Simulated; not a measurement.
# AlCl₃: energies up the ladder

Aim: energies up the ladder, for AlCl₃, with the cost of each level.

Computed with an electronic-structure code (the levels named in each step, unless a step's input says otherwise).

**Experimental background.**

The AlCl₃ monomer is a planar molecule of D₃h symmetry, in which three equivalent polar Al–Cl bonds surround an aluminium atom that is short of an electron pair and therefore readily forms the chlorine-bridged dimer Al₂Cl₆.

For the length of these bonds, one reference work gives 2.063 Å from gas electron diffraction [5] and another gives 206.8 pm (2.068 Å) [4], a difference of 0.005 Å. The electron-diffraction distance is averaged over thermal vibration and so exceeds the equilibrium distance of a static calculation, by roughly 0.01 Å.

The valence orbitals appear in the gas-phase photoelectron spectrum, for which a reference work lists six bands. The first four, at 12.01, 12.47, 12.73 and 13.33 eV, are assigned to chlorine π orbitals, and the last two, at 14.04 and 15.97 eV, to σ-bonding orbitals [3]. This count matches the symmetry: in D₃h the six chlorine π orbitals form four levels, two of them doubly degenerate, and the three σ-bonding orbitals form two levels, one of them doubly degenerate. The π bands span 1.32 eV, and the two σ bands lie 1.93 eV apart.

The enthalpy of formation of the gaseous monomer from the elements is given in compilations as −584.50 kJ/mol [1] and −583.2 kJ/mol [2], which differ by 1.3 kJ/mol. Both refer to one mole of AlCl₃ units as separate molecules, so the energy released on dimerisation is not included.

Sources

[1] a printed reference work, on thermochemical data of aluminium and boron compounds
[2] a printed reference work, on standard thermodynamic data of inorganic compounds
[3] a printed reference work, on photoelectron spectra of gaseous metal halides and oxides
[4] a printed reference work, on bond lengths and angles of period 3 molecules
[5] a printed reference work, on gas-phase structures of small inorganic molecules

The runs below aren't set against these values.

## (1) Starting point

Bond lengths: Cl1–Al2 2.030 Å, Al2–Cl3 2.030 Å, Al2–Cl4 2.030 Å. Angles: Cl1–Al2–Cl3 120.0°, Cl1–Al2–Cl4 120.0°, Cl3–Al2–Cl4 120.0°.

Coordinates:

```xyz
4

Cl    2.0215   -0.1826    0.0084
Al   -0.0002    0.0000    0.0002
Cl   -0.8523    1.8421    0.0018
Cl   -1.1688   -1.6594   -0.0102
```

## (2) A rough first relaxation, PBE-D4/def2-SVP

This run stands in another session on the same molecule. It ended at:

```xyz
4

Cl    2.0852   -0.1884    0.0087
Al    0.0000    0.0000    0.0000
Cl   -0.8794    1.9002    0.0019
Cl   -1.2057   -1.7116   -0.0105
```

## (3) Relaxation, PBE0-D4/def2-TZVPP

This run stands in another session on the same molecule. It ended at:

```xyz
4

Cl    2.0606   -0.1862    0.0086
Al    0.0000    0.0000    0.0000
Cl   -0.8690    1.8776    0.0019
Cl   -1.1914   -1.6913   -0.0104
```

## (4) Frequencies, PBE0-D4/def2-TZVPP

File input.yaml:

```yaml
crystal:
  periodic: [false, false, false]
  atoms:
    - { symbol: Cl, position_ang: [2.0605557, -0.18616416, 0.00856499] }
    - { symbol: Al, position_ang: [2.356e-05, 4.56e-05, 3.995e-05] }
    - { symbol: Cl, position_ang: [-0.86896955, 1.87764057, 0.00190819] }
    - { symbol: Cl, position_ang: [-1.19144972, -1.69134202, -0.01035312] }
basis:
  gaussian: { orbitals: def2-TZVPP }
hamiltonian:
  xc: pbe0
  dispersion: d4
phonons: {}
```

Run with:

```console
dft run input.yaml --threads 4 --pin off --max-ram 10240MiB --backend cpu --events-out ev --progress --plain --runs-dir out
```

Standard output, cut to the lines that bear on the results:

```text
Warning: RAYON_NUM_THREADS=4 ignored (pool sized by the plan → 4); use --threads N
[...]
Functional definition: PBE0
[...]
1275 factors; their error is unknown
[...]
mean field -44156.68406929 eV, -1622.7282090709 hartree, gradient 2.0e-5 eV, S^2 0.000000; 0 other end points of the search recorded, 0 dependent functions left out
[...]
reference -44156.68409708 eV, -1622.7282100923 hartree; 32, 32 occupied and 136, 136 virtual orbitals, 1275 factors
[...]
1275 factors; their error is unknown
[...]
mean field -44156.68407585 eV, -1622.7282093122 hartree, gradient 2.3e-6 eV, S^2 0.000000; 0 other end points of the search recorded, 0 dependent functions left out
[...]
reference -44156.68410365 eV, -1622.7282103337 hartree; 32, 32 occupied and 136, 136 virtual orbitals, 1275 factors
[...]
1275 factors; their error is unknown
mean field -44156.68402229 eV, -1622.7282073437 hartree, gradient 2.2e-6 eV, S^2 0.000000; 0 other end points of the search recorded, 0 dependent functions left out
[...]
reference -44156.68405008 eV, -1622.7282083651 hartree; 32, 32 occupied and 136, 136 virtual orbitals, 1275 factors
[...]
1275 factors; their error is unknown
[...]
mean field -44156.68401082 eV, -1622.7282069221 hartree, gradient 1.7e-6 eV, S^2 0.000000; 0 other end points of the search recorded, 0 dependent functions left out
[...]
reference -44156.68403861 eV, -1622.7282079435 hartree; 32, 32 occupied and 136, 136 virtual orbitals, 1275 factors
[...]
reference -44156.68406494 eV, -1622.7282089110 hartree; 32, 32 occupied and 136, 136 virtual orbitals, 1275 factors
[...]
1275 factors; their error is unknown
mean field -44156.68407606 eV, -1622.7282093198 hartree, gradient 2.1e-6 eV, S^2 0.000000; 0 other end points of the search recorded, 0 dependent functions left out
[...]
reference -44156.68410386 eV, -1622.7282103412 hartree; 32, 32 occupied and 136, 136 virtual orbitals, 1275 factors
[...]
1275 factors; their error is unknown
mean field -44156.68401553 eV, -1622.7282070953 hartree, gradient 2.3e-6 eV, S^2 0.000000; 0 other end points of the search recorded, 0 dependent functions left out
[...]
reference -44156.68404332 eV, -1622.7282081166 hartree; 32, 32 occupied and 136, 136 virtual orbitals, 1275 factors
[...]
1275 factors; their error is unknown
[...]
mean field -44156.68407507 eV, -1622.7282092833 hartree, gradient 2.4e-6 eV, S^2 0.000000; 0 other end points of the search recorded, 0 dependent functions left out
[...]
reference -44156.68410287 eV, -1622.7282103048 hartree; 32, 32 occupied and 136, 136 virtual orbitals, 1275 factors
Total energy: -44156.80557389 eV, -1622.7326742827 hartree
Atom 0 at     2.060556    -0.186164     0.008565 Å, force    -0.000013     0.000001    -0.000000 eV/Å
Atom 1 at     0.000024     0.000046     0.000040 Å, force    -0.000001     0.000000    -0.000000 eV/Å
Atom 2 at    -0.868970     1.877641     0.001908 Å, force     0.000006    -0.000013    -0.000000 eV/Å
Atom 3 at    -1.191450    -1.691342    -0.010353 Å, force     0.000008     0.000012     0.000000 eV/Å
Dipole moment:    -0.000027     0.000002    -0.000000 e Å
Vibrations: 143.65 143.70 201.99 385.52 625.82 625.86 cm⁻¹, zero-point energy 0.131829 eV
```

It took 23 s on 4 threads of Arm Neoverse N1, shared host; peak memory 0.46 GiB.

Harmonic frequencies (cm⁻¹; negative: imaginary): 144, 144, 202, 386, 626, 626.

## (5) Single point, PBE-D4/def2-TZVPP

Edit input.yaml of step 4 so:

```diff
@@ -10,4 +10,3 @@
 hamiltonian:
-  xc: pbe0
+  xc: pbe
   dispersion: d4
-phonons: {}
```

Run with:

```console
dft run input.yaml --threads 4 --pin off --max-ram 10240MiB --backend cpu --events-out ev --progress --plain --runs-dir out
```

Standard output:

```text
Warning: RAYON_NUM_THREADS=4 ignored (pool sized by the plan → 4); use --threads N
Engine: dft, aarch64-unknown-linux-gnu
Functional definition: PBE
  parameter kappa = 0.804
  parameter beta = 0.06672455060314922
  exchange = pbe_x(kappa = kappa, mu = beta*pi^2/3)
  correlation = pbe_c(beta = beta)
1151 factors; their error is unknown
mean field evaluation 1: about -44151.5577 eV, gradient 2.5e1 eV
mean field evaluation 2: about -44151.1049 eV, gradient 3.1e1 eV
mean field evaluation 4: about -44152.9988 eV, gradient 1.8e0 eV
mean field evaluation 8: about -44153.0085 eV, gradient 1.3e-2 eV
mean field -44152.98350062 eV, -1622.5922156807 hartree, gradient 8.4e-5 eV, S^2 0.000000; 0 other end points of the search recorded, 0 dependent functions left out
reference -44152.98353768 eV, -1622.5922170424 hartree; 32, 32 occupied and 136, 136 virtual orbitals, 1151 factors
Total energy: -44153.12367216 eV, -1622.5973668896 hartree
```

Wall time 1.5 s (4 threads of Arm Neoverse N1, shared host); peak memory 0.22 GiB.

## (6) Single point, r2SCAN-D4/def2-TZVPP

Edit input.yaml of step 5 so:

```diff
@@ -10,3 +10,3 @@
 hamiltonian:
-  xc: pbe
+  xc: r2scan
   dispersion: d4
```

Run with:

```console
dft run input.yaml --threads 4 --pin off --max-ram 10240MiB --backend cpu --events-out ev --progress --plain --runs-dir out
```

Standard output:

```text
Warning: RAYON_NUM_THREADS=4 ignored (pool sized by the plan → 4); use --threads N
[... 1 set-up line as earlier in the session ...]
Functional definition: r2SCAN
  parameter k0 = 0.174
  parameter k1 = 0.065
  parameter a1 = 4.9479
  exchange = r2scan_x(k0 = k0, k1 = k1, a1 = a1)
  correlation = r2scan_c
1151 factors; their error is unknown
mean field evaluation 1: about -44167.9673 eV, gradient 2.2e1 eV
mean field evaluation 2: about -44168.0306 eV, gradient 2.4e1 eV
mean field evaluation 4: about -44169.0718 eV, gradient 1.3e0 eV
mean field evaluation 8: about -44169.0494 eV, gradient 6.0e-2 eV
mean field evaluation 16: about -44169.0494 eV, gradient 2.6e-5 eV
mean field -44169.04937157 eV, -1623.1826255481 hartree, gradient 2.6e-5 eV, S^2 0.000000; 0 other end points of the search recorded, 0 dependent functions left out
reference -44169.04938144 eV, -1623.1826259108 hartree; 32, 32 occupied and 136, 136 virtual orbitals, 1151 factors
Total energy: -44169.08043470 eV, -1623.1837670971 hartree
```

Run time: 3.9 s. Hardware: 4 threads of Arm Neoverse N1, shared host; peak memory 0.24 GiB.

## (7) Single point, B3LYP-D4/def2-TZVPP

Edit input.yaml of step 6 so:

```diff
@@ -10,3 +10,3 @@
 hamiltonian:
-  xc: r2scan
+  xc: { name: B3LYP }
   dispersion: d4
```

Run with:

```console
dft run input.yaml --threads 4 --pin off --max-ram 10240MiB --backend cpu --events-out ev --progress --plain --runs-dir out
```

Standard output:

```text
Warning: RAYON_NUM_THREADS=4 ignored (pool sized by the plan → 4); use --threads N
[... 1 set-up line as earlier in the session ...]
Functional definition: B3LYP
  parameter a0 = 0.2
  parameter ax = 0.72
  parameter ac = 0.81
  exchange = (1 - a0 - ax)*slater_x + ax*b88_x + a0*exact_x
  correlation = (1 - ac)*vwn_rpa_c + ac*lyp_c
1232 factors; their error is unknown
mean field evaluation 1: about -44172.5327 eV, gradient 2.3e1 eV
mean field evaluation 2: about -44172.4380 eV, gradient 2.6e1 eV
mean field evaluation 4: about -44173.7520 eV, gradient 9.4e-1 eV
mean field evaluation 8: about -44173.8343 eV, gradient 4.5e-3 eV
mean field -44173.83433541 eV, -1623.3584697258 hartree, gradient 2.1e-5 eV, S^2 0.000000; 0 other end points of the search recorded, 0 dependent functions left out
reference -44173.83458882 eV, -1623.3584790388 hartree; 32, 32 occupied and 136, 136 virtual orbitals, 1232 factors
Total energy: -44174.06626652 eV, -1623.3669930369 hartree
```

Wall time 2.2 s (4 threads of Arm Neoverse N1, shared host); peak memory 0.34 GiB.

## (8) Single point, wB97M-V/def2-TZVPP

Edit input.yaml of step 7 so:

```diff
@@ -10,3 +10,2 @@
 hamiltonian:
-  xc: { name: B3LYP }
-  dispersion: d4
+  xc: { name: wB97M-V }
```

Run with:

```console
dft run input.yaml --threads 4 --pin off --max-ram 10240MiB --backend cpu --events-out ev --progress --plain --runs-dir out
```

Standard output, cut to the lines that bear on the results:

```text
Warning: RAYON_NUM_THREADS=4 ignored (pool sized by the plan → 4); use --threads N
[...]
Functional definition: wB97M-V
[...]
  gx(w, u) = 1 - cx + cx01*u + cx10*w
  gss(w, u) = css00 + css04*u^4 + css10*w + css20*w^2 + css43*w^4*u^3
  gos(w, u) = cos00 + cos10*w + (cos20 + cos21*u)*w^2 + (cos60 + cos61*u)*w^6
[...]
      + integral(e_c_pw_mod_opposite_spin*gos(b97_w_opposite, b97_u_opposite)) + vv10(b, c)
1202 factors; their error is unknown
184 factors; integrals over basis functions are off by at most 3.9e-5 eV
[...]
mean field -44170.07072726 eV, -1623.2201596775 hartree, gradient 2.8e-5 eV, S^2 0.000000; 0 other end points of the search recorded, 0 dependent functions left out
reference -44170.07076873 eV, -1623.2201612014 hartree; 32, 32 occupied and 136, 136 virtual orbitals, 1202 factors
Total energy: -44170.07076873 eV, -1623.2201612014 hartree
```

Wall time 7.5 s (4 threads of Arm Neoverse N1, shared host); peak memory 0.43 GiB.

## (9) Single point, B2PLYP/def2-TZVPP

Edit input.yaml of step 8 so:

```diff
@@ -10,2 +10,2 @@
 hamiltonian:
-  xc: { name: wB97M-V }
+  xc: { name: B2PLYP }
```

Run with:

```console
dft run input.yaml --threads 4 --pin off --max-ram 10240MiB --backend cpu --events-out ev --progress --plain --runs-dir out
```

Standard output, cut to the lines that bear on the results:

```text
Warning: RAYON_NUM_THREADS=4 ignored (pool sized by the plan → 4); use --threads N
[...]
Functional definition: B2PLYP
[...]
1006 factors; integrals over basis functions are off by at most 1.3e-3 eV
[...]
mean field -44152.88865225 eV, -1622.5887300673 hartree, gradient 5.7e-6 eV, S^2 0.000000; 0 other end points of the search recorded, 0 dependent functions left out
20 core orbitals not correlated: weight in the atoms' cores, before any rotation towards them, 1.000 or more for the frozen orbitals, at most 0.000 for the correlated occupied ones
reference -44152.88881443 eV, -1622.5887360275 hartree; 12, 12 occupied and 136, 136 virtual orbitals, 1006 factors
second order -20.77230746 eV of doubles, -0.00000000 eV of singles
Total energy: -44158.49733745 eV, -1622.7948454466 hartree
```

Run time: 3.9 s. Hardware: 4 threads of Arm Neoverse N1, shared host; peak memory 0.34 GiB.

## (10) Single point, LDA/def2-TZVPP

Edit input.yaml of step 9 so:

```diff
@@ -10,2 +10,2 @@
 hamiltonian:
-  xc: { name: B2PLYP }
+  xc: lda
```

Run with:

```console
dft run input.yaml --threads 4 --pin off --max-ram 10240MiB --backend cpu --events-out ev --progress --plain --runs-dir out
```

Standard output:

```text
Warning: RAYON_NUM_THREADS=4 ignored (pool sized by the plan → 4); use --threads N
[... 1 set-up line as earlier in the session ...]
Functional definition: SPW92
  exchange = slater_x
  correlation = pw_c
1151 factors; their error is unknown
mean field evaluation 1: about -44020.8181 eV, gradient 2.5e1 eV
mean field evaluation 2: about -44020.2443 eV, gradient 3.2e1 eV
mean field evaluation 4: about -44022.2362 eV, gradient 2.4e0 eV
mean field evaluation 8: about -44022.2497 eV, gradient 2.2e-2 eV
mean field evaluation 16: about -44022.2248 eV, gradient 2.0e-5 eV
mean field -44022.22479495 eV, -1617.7869218786 hartree, gradient 2.0e-5 eV, S^2 0.000000; 0 other end points of the search recorded, 0 dependent functions left out
reference -44022.22482965 eV, -1617.7869231538 hartree; 32, 32 occupied and 136, 136 virtual orbitals, 1151 factors
Total energy: -44022.22482965 eV, -1617.7869231538 hartree
```

Wall time 1 s (4 threads of Arm Neoverse N1, shared host); peak memory 0.21 GiB.

## (11) Single point, PBE0-D4/def2-SVP

Edit input.yaml of step 10 so:

```diff
@@ -8,4 +8,5 @@
 basis:
-  gaussian: { orbitals: def2-TZVPP }
+  gaussian: { orbitals: def2-SVP }
 hamiltonian:
-  xc: lda
+  xc: pbe0
+  dispersion: d4
```

Run with:

```console
dft run input.yaml --threads 4 --pin off --max-ram 10240MiB --backend cpu --events-out ev --progress --plain --runs-dir out
```

Standard output:

```text
Warning: RAYON_NUM_THREADS=4 ignored (pool sized by the plan → 4); use --threads N
[... 2 set-up lines as earlier in the session ...]
  parameter a = 0.25
[... 2 set-up lines as earlier in the session ...]
  exchange = (1 - a)*pbe_x(kappa = kappa, mu = beta*pi^2/3) + a*exact_x
[... 1 set-up line as earlier in the session ...]
632 factors; integrals over basis functions are off by at most 1.0e-3 eV
mean field evaluation 1: about -44140.5126 eV, gradient 1.7e1 eV
mean field evaluation 2: about -44140.4859 eV, gradient 1.8e1 eV
mean field evaluation 4: about -44141.3039 eV, gradient 2.5e-1 eV
mean field evaluation 8: about -44141.3923 eV, gradient 6.8e-3 eV
mean field -44141.39227388 eV, -1622.1662459547 hartree, gradient 7.7e-5 eV, S^2 0.000000; 0 other end points of the search recorded, 0 dependent functions left out
reference -44141.39229787 eV, -1622.1662468366 hartree; 32, 32 occupied and 40, 40 virtual orbitals, 632 factors
Total energy: -44141.51377468 eV, -1622.1707110269 hartree
```

It took 1 s on 4 threads of Arm Neoverse N1, shared host; peak memory 0.13 GiB.

## (12) Single point, PBE-D4/def2-SVP

Edit input.yaml of step 11 so:

```diff
@@ -10,3 +10,3 @@
 hamiltonian:
-  xc: pbe0
+  xc: pbe
   dispersion: d4
```

Run with:

```console
dft run input.yaml --threads 4 --pin off --max-ram 10240MiB --backend cpu --events-out ev --progress --plain --runs-dir out
```

Standard output, cut to the lines that bear on the results:

```text
Warning: RAYON_NUM_THREADS=4 ignored (pool sized by the plan → 4); use --threads N
[... 6 set-up lines as earlier in the session ...]
778 factors; their error is unknown
mean field evaluation 1: about -44136.6226 eV, gradient 1.9e1 eV
mean field evaluation 2: about -44136.0551 eV, gradient 2.4e1 eV
mean field evaluation 4: about -44137.5646 eV, gradient 4.6e-1 eV
mean field evaluation 8: about -44137.5131 eV, gradient 1.1e-3 eV
mean field -44137.51312521 eV, -1622.0236898705 hartree, gradient 5.2e-5 eV, S^2 0.000000; 0 other end points of the search recorded, 0 dependent functions left out
reference -44137.51315721 eV, -1622.0236910466 hartree; 32, 32 occupied and 40, 40 virtual orbitals, 778 factors
Total energy: -44137.65329169 eV, -1622.0288408938 hartree
```

Wall time 0.67 s (4 threads of Arm Neoverse N1, shared host); peak memory 0.11 GiB.

## (13) Single point, CCSD(T)/def2-TZVPP

Edit input.yaml of step 12 so:

```diff
@@ -8,5 +8,4 @@
 basis:
-  gaussian: { orbitals: def2-SVP }
-hamiltonian:
-  xc: pbe
-  dispersion: d4
+  gaussian: { orbitals: def2-TZVPP }
+correlation:
+  method: ccsd_t
```

Run with:

```console
dft run input.yaml --threads 4 --pin off --max-ram 10240MiB --backend cpu --events-out ev --progress --plain --runs-dir out
```

Standard output, cut to the lines that bear on the results:

```text
Warning: RAYON_NUM_THREADS=4 ignored (pool sized by the plan → 4); use --threads N
[...]
Functional definition: HF
[...]
1006 factors; integrals over basis functions are off by at most 1.3e-3 eV
[...]
mean field -44101.31562449 eV, -1620.6934562545 hartree, gradient 3.2e-6 eV, S^2 0.000000; 0 other end points of the search recorded, 0 dependent functions left out
20 core orbitals not correlated: weight in the atoms' cores, before any rotation towards them, 1.000 or more for the frozen orbitals, at most 0.000 for the correlated occupied ones
reference -44101.31562449 eV, -1620.6934562545 hartree; 12, 12 occupied and 136, 136 virtual orbitals, 1006 factors
second order -17.06633601 eV of doubles, -0.00000000 eV of singles
cycle   1  -17.98922299 eV  change   -9.2e-1 eV  update   7.2e-2
[...]
cycle   8  -18.37482780 eV  change   -1.9e-5 eV  update   1.5e-5
perturbative correction -0.78035283 eV, -0.0286774377 hartree
Total energy: -44120.47080512 eV, -1621.3973961588 hartree
```

Run time: 6.7 s. Hardware: 4 threads of Arm Neoverse N1, shared host; peak memory 0.72 GiB.

## (14) Single point, CCSD(T)/def2-QZVPP

Edit input.yaml of step 13 so:

```diff
@@ -8,3 +8,3 @@
 basis:
-  gaussian: { orbitals: def2-TZVPP }
+  gaussian: { orbitals: def2-QZVPP.json }
 correlation:
```

Run with:

```console
dft run input.yaml --threads 4 --pin off --max-ram 10240MiB --backend cpu --events-out ev --progress --plain --runs-dir out
```

Standard output, cut to the lines that bear on the results:

```text
Warning: RAYON_NUM_THREADS=4 ignored (pool sized by the plan → 4); use --threads N
[...]
[... 1 set-up line as earlier in the session ...]
[...]
1644 factors; integrals over basis functions are off by at most 9.4e-4 eV
[...]
mean field -44102.54292429 eV, -1620.7385586903 hartree, gradient 3.2e-6 eV, S^2 0.000000; 0 other end points of the search recorded, 0 dependent functions left out
20 core orbitals not correlated: weight in the atoms' cores, before any rotation towards them, 1.000 or more for the frozen orbitals, at most 0.000 for the correlated occupied ones
reference -44102.54292429 eV, -1620.7385586903 hartree; 12, 12 occupied and 248, 248 virtual orbitals, 1644 factors
second order -18.86296026 eV of doubles, -0.00000000 eV of singles
cycle   1  -19.66618403 eV  change   -8.0e-1 eV  update   7.2e-2
[...]
cycle   8  -20.06897354 eV  change   -2.1e-5 eV  update   1.6e-5
perturbative correction -0.93915457 eV, -0.0345132939 hartree
Total energy: -44123.55105240 eV, -1621.5105931586 hartree
```

Wall time 36 s (4 threads of Arm Neoverse N1, shared host); peak memory 3.2 GiB.

## (15) Extrapolation to the basis-set limit

CCSD(T)/CBS estimate, frozen core: CCSD(T) correlation extrapolated, from def2-TZVPP and def2-QZVPP: mean field -44102.7120 eV, total -44125.0927 eV. The exponents are 7.88 (mean field) and 2.97 (correlation).

## (16) The levels compared

```
             level  Cl1–Al2 (Å)  Al2–Cl3 (Å)  Al2–Cl4 (Å)  rotational constants (MHz)  dipole (D)  highest frequency (cm⁻¹)  CPU time
PBE0-D4/def2-TZVPP       2.0689       2.0689       2.0689      2250.9, 2250.8, 1125.4        0.00                       626      58 s
```

Constants are for the commonest isotopes at the equilibrium geometry; times are CPU times of the relaxations.

## (17) Total energies

```
               level  energy (eV)  CPU time
   PBE-D4/def2-TZVPP  -44153.1237     5.2 s
r2SCAN-D4/def2-TZVPP  -44169.0804      13 s
 B3LYP-D4/def2-TZVPP  -44174.0663     7.9 s
  wB97M-V/def2-TZVPP  -44170.0708      28 s
   B2PLYP/def2-TZVPP  -44158.4973      15 s
      LDA/def2-TZVPP  -44022.2248     3.2 s
    PBE0-D4/def2-SVP  -44141.5138     3.4 s
     PBE-D4/def2-SVP  -44137.6533     2.1 s
  CCSD(T)/def2-TZVPP  -44120.4708      24 s
  CCSD(T)/def2-QZVPP  -44123.5511   2.3 min
         CCSD(T)/CBS  -44125.0927         -
```

## (18) Summary of results

| quantity | value |
| --- | --- |
| Cl1–Al2 at PBE0-D4/def2-TZVPP | 2.069 Å |
| Al2–Cl3 at PBE0-D4/def2-TZVPP | 2.069 Å |
| Al2–Cl4 at PBE0-D4/def2-TZVPP | 2.069 Å |
| frequencies at PBE0-D4/def2-TZVPP | 144 to 626 cm⁻¹ |
| energy at CCSD(T)/CBS | -44125.093 eV |

In words: No mode is imaginary, so the geometry is a minimum. These totals serve in differences with atoms or fragments at the same level; alone they don't rank the methods.
